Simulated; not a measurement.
**YbAl3 (Pm-3m): from the first guess to the electronic structure**

Method: DFT PBE, scalar-relativistic, plane waves, PAW.

### 1 Starting point

The structure is cubic, space group Pm-3m (No. 221). The conventional cell has a = 4.292 Å, b = 4.292 Å, c = 4.292 Å, α = 90.00°, β = 90.00°, γ = 90.00°. Yb (site symmetry m-3m) has 12 Al at 3.03 Å as nearest neighbours. Around Al (site symmetry 4/mmm) lie 4 Yb at 3.03 Å and 8 Al at 3.03 Å.

Structure file:

```cif
data_structure
_symmetry_space_group_name_H-M 'Pm-3m'
_symmetry_Int_Tables_number 221
_cell_length_a 4.2921
_cell_length_b 4.2921
_cell_length_c 4.2921
_cell_angle_alpha 90.000
_cell_angle_beta 90.000
_cell_angle_gamma 90.000
_cell_volume 79.07
loop_
_atom_site_label
_atom_site_type_symbol
_atom_site_symmetry_multiplicity
_atom_site_Wyckoff_symbol
_atom_site_fract_x
_atom_site_fract_y
_atom_site_fract_z
_atom_site_occupancy
Yb1 Yb 1 a 0.00000 0.00000 0.00000 1
Al1 Al 3 c 0.00000 0.50000 0.50000 1
```

### 2 At the starting volume

Input file input.yaml:

```yaml
crystal:
  lattice:
    - [4.2921, 0.0, 0.0]
    - [0.0, 4.2921, 0.0]
    - [0.0, 0.0, 4.2921]
  atoms:
    - { symbol: Yb, position: [0.0, 0.0, 0.0] }
    - { symbol: Al, position: [0.0, 0.5, 0.5] }
    - { symbol: Al, position: [0.5, 0.5, 0.0] }
    - { symbol: Al, position: [0.5, 0.0, 0.5] }
basis:
  ecutwfc: 420
  ecutrho_ratio: 4
kpoints:
  mp_grid: { grid: [10, 10, 10] }
hamiltonian:
  xc: pbe
scf:
  occupations: { method: gaussian, width: 0.05 }
output:
  forces: true
  stress: true
  eigenvalues: true
```

The run is started by

```sh
$ dft run input.yaml --threads 2 --pin off --max-ram 5120MiB --backend cpu --events-out ev --progress --plain --runs-dir out
```

**Question.** How long does this run take on 2 threads of Arm Neoverse V1, shared host, and how much memory does it need?

About 4.2 s, with a peak of 0.38 GiB.
